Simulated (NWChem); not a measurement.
# SiH4 (silane): PBE0/jun-cc-pV(T+d)Z

Aim: the vertical ionisation energy of SiH4 (silane) at PBE0/jun-cc-pV(T+d)Z, from 2 runs. 

The results are computed with NWChem 7.3.0.

1 further run of the same task is left out (set aside as unsound or not needed).

**What is known from experiment.**

All values here are for the gas-phase molecule and come from reference works, so they suit general comparison rather than fine tests. The Si–H bond length is given as 1.480 ± 0.005 Å [3], with 1.479 Å [1] and 1.481 Å [2] beside it.

The vibrational fundamentals include the symmetric stretch ν₁ (a₁) at 2187.0 cm⁻¹, the antisymmetric stretch ν₃ (t₂) at 2190.6 cm⁻¹ and the bend ν₄ (t₂) at 914.2 cm⁻¹ [7]. Anharmonicity puts the observed stretches roughly 80 cm⁻¹ below harmonic frequencies, far more than the gap between the two.

The standard enthalpy of formation of the gas is 34.3 kJ/mol [4]; another compilation gives 8.2 kcal/mol at 298.15 K [6], which is the same value within rounding. Relative to a static reaction energy from solid silicon and H₂, zero-point motion raises the enthalpy by about 20 kJ/mol, and thermal terms at room temperature lower it by about 10 kJ/mol.

The first ionisation energy is 11.00 ± 0.02 eV [10]. This corresponds to the adiabatic threshold; vertical ionisation lies more than 1 eV higher, because the cation distorts strongly from the tetrahedral shape.

For the Si 2p core level, Rydberg series limits in soft X-ray absorption lie at 107.2 eV (2p₃/₂) and 107.8 eV (2p₁/₂) [9]. The difference of 0.6 eV is the spin-orbit splitting. Photoelectron spectroscopy gives a Si 2p binding energy of 107.1 eV [12], slightly below both limits.

Gas-kinetic measurements give Arrhenius activation energies for hydrogen abstraction. For attack by CF₃ they are 4.9 kcal/mol with SiH₄ and 6.0 kcal/mol with SiD₄; for CH₃ they are 6.9 and 8.2 kcal/mol [8]. Deuteration thus raises the activation energy by 1.1 and 1.3 kcal/mol, in the direction expected from the lower zero-point energy of the Si–D bond. These are fitted rate parameters, not classical barrier heights.

The remaining values are less secure. The bend ν₂ (e) is listed at 974.6 cm⁻¹ [7], a little above the usual value of about 970 cm⁻¹. Stretching frequencies of 2180 cm⁻¹ (symmetric) and 2183 cm⁻¹ (antisymmetric) [1] are old and several cm⁻¹ too low. A formation enthalpy of 30.54 kJ/mol [5] is likewise an older figure, below the now usual 34 kJ/mol. The average dipole polarizability of 5.44 × 10⁻²⁴ cm³ [11] is unusually high, the usual value being about 4.8 × 10⁻²⁴ cm³.

Sources

[1] a printed reference work, on XH stretching frequencies of simple hydrides
[2] a printed reference work, on equilibrium geometries of small hydride molecules
[3] a printed reference work, on bond lengths and angles of inorganic molecules
[4] a printed reference work, on standard thermodynamic data of inorganic substances
[5] a printed reference work, on standard thermochemical data of inorganic and organic substances
[6] a printed reference work, on standard thermochemical properties of inorganic compounds
[7] a printed reference work, on vibrational frequencies of small polyatomic molecules
[8] a printed reference work, on gas-phase hydrogen abstraction by radicals from silanes
[9] a printed reference work, on synchrotron absorption and photoionization spectroscopy of molecules
[10] a printed reference work, on ionisation energies of gas-phase atoms and small molecules
[11] a printed reference work, on average electric dipole polarizabilities of molecules
[12] a printed reference work, on core-level binding energies from photoelectron spectroscopy

The runs below aren't set against these values.

## (1) The molecule

SiH4: 5 atoms, total charge 0, spin state singlet. As SMILES, `[SiH4]`. The shape is that of a PBE0-D4/def2-TZVP optimisation.

Bond lengths: Si1–H2 1.485 Å, Si1–H3 1.485 Å, Si1–H4 1.485 Å, Si1–H5 1.485 Å. Angles: H2–Si1–H3 109.5°, H2–Si1–H4 109.5°, H2–Si1–H5 109.5°, H3–Si1–H4 109.5°, H3–Si1–H5 109.5°, H4–Si1–H5 109.5°.

## (2) A single-point energy at PBE0/jun-cc-pV(T+d)Z

Input file run.nw:

```
start run
title "H4Si PBE0"
memory stack 880 mb heap 220 mb global 1100 mb

geometry units angstrom noautosym nocenter noautoz
   Si       0.000000       0.000000      -0.000100
   H        0.967600      -0.688400       0.890900
   H       -1.331000       0.044900       0.656000
   H       -0.105100      -0.740300      -1.282600
   H        0.468500       1.383800      -0.264200
end

basis spherical bse
   * library "jun-cc-pV(T+d)Z"
end

dft
   xc pbe0
   grid fine
   convergence energy 1e-08
   iterations 100
   mulliken
   noprint "final vectors analysis"
end

task dft
```

Started as:

```console
$ nwchem run.nw > run.out
```

Log:

```text
[...]
          Wavefunction type:  closed shell.
          No. of atoms     :     5
          No. of electrons :    18
[...]
          Charge           :     0
          Spin multiplicity:     1
[...]
          AO basis - number of functions:   104
[...]
              XC Information
              --------------
                         PBE0 Method XC Functional
                     Hartree-Fock (Exact) Exchange  0.250
          PerdewBurkeErnzerhof Exchange Functional  0.750
            Perdew 1991 LDA Correlation Functional  1.000 local
           PerdewBurkeErnz. Correlation Functional  1.000 non-local
[...]
 d= 0,ls=0.0,diis     1   -291.7502227106 -3.13D+02  2.47D-03  1.24D-01     4.3
[...]
 d= 0,ls=0.0,diis     6   -291.7610880036 -8.23D-09  2.64D-07  1.41D-09    19.6
         Total DFT energy =     -291.761088003552
      One electron energy =     -445.719800024757
           Coulomb energy =      154.921465684871
    Exchange-Corr. energy =      -22.233343474123
 Nuclear repulsion energy =       21.270589810457
[...]
      Total Density - Mulliken Population Analysis
     ---------------------------------------------
    Atom       Charge   Shell Charges
 -----------   ------   -------------------------------------------------------
    1 Si  14    13.86   2.00  1.87  0.20  0.86  0.29 -0.01  5.52  0.61  1.62  0.67 -0.00  0.00  0.10  0.11  0.01  0.01
    2 H    1     1.03   0.24  0.55  0.23  0.00  0.01  0.00
    3 H    1     1.03   0.24  0.55  0.23  0.00  0.01  0.00
    4 H    1     1.03   0.24  0.55  0.23  0.00  0.01  0.00
    5 H    1     1.03   0.24  0.55  0.23  0.00  0.01  0.00
[...]
```

Run time: 20 s. Hardware: 1 thread of Intel Xeon Platinum 8259CL at 2.50GHz (Skylake/Cascade Lake), shared host; peak memory 0.12 GiB.

## (3) The doublet cation

Input file job.nw:

```
start job
title "H4Si energy"
memory total 2200 mb
charge 1

geometry units atomic noautosym nocenter noautoz
  Si     0.00000000     0.00000000    -0.00018897
  H      1.82849900    -1.30088746     1.68355700
  H     -2.51522547     0.08484870     1.23966034
  H     -0.19861022    -1.39896425    -2.42376273
  H      0.88533669     2.61500301    -0.49926564
end

basis spherical bse
  * library "jun-cc-pV(T+d)Z"
end

dft
  xc pbe0
  mult 2
  grid fine
  convergence energy 1e-08
  iterations 100
  mulliken
  print low
end

task dft energy
```

Started as:

```console
$ nwchem job.nw > job.out
```

Log:

```text
[...]
 d= 0,ls=0.0,diis     1   -291.1499770292 -3.12D+02  5.92D-03  7.73D-01     5.2
[...]
 d= 0,ls=0.0,diis    15   -291.3044349309 -8.30D-09  4.11D-07  8.46D-10    59.1
[...]
         Total DFT energy =     -291.304434930917
      One electron energy =     -440.165172627027
           Coulomb energy =      149.501598908893
    Exchange-Corr. energy =      -21.911449497755
 Nuclear repulsion energy =       21.270588284971
[...]
      Total Density - Mulliken Population Analysis
     ---------------------------------------------
    Atom       Charge   Shell Charges
 -----------   ------   -------------------------------------------------------
    1 Si  14    13.54   2.00  1.87  0.22  0.93  0.25 -0.02  5.52  0.60  1.51  0.48 -0.02  0.00  0.09  0.10  0.00  0.01
    2 H    1     0.86   0.22  0.51  0.12  0.00  0.02  0.00
    3 H    1     0.86   0.22  0.51  0.12  0.00  0.02  0.00
    4 H    1     0.86   0.22  0.51  0.12  0.00  0.02  0.00
    5 H    1     0.86   0.22  0.51  0.12  0.00  0.02  0.00
[...]
      <S2> =      0.7621 (Exact =     0.7500)
[...]
```

It took 60 s on 1 thread of Intel Xeon Platinum 8259CL at 2.50GHz (Skylake/Cascade Lake), shared host; peak memory 0.12 GiB.

## (4) Results

At PBE0/jun-cc-pV(T+d)Z:

| quantity | value |
| --- | --- |
| singlet SiH4: total energy | -291.76109 Eh |
| singlet SiH4: dipole moment | 0.00 D |
| doublet cation: total energy | -291.30443 Eh |
| doublet cation: ⟨S²⟩ | 0.762 |
| vertical ionisation energy (to the doublet cation) | 12.426 eV |

In words: Removing an electron at fixed nuclei costs 12.43 eV (287 kcal/mol). Mulliken charges (singlet SiH4) run from -0.03 on H2 to +0.14 on Si1. Mulliken charges (doublet cation) run from +0.14 on H2 to +0.46 on Si1.
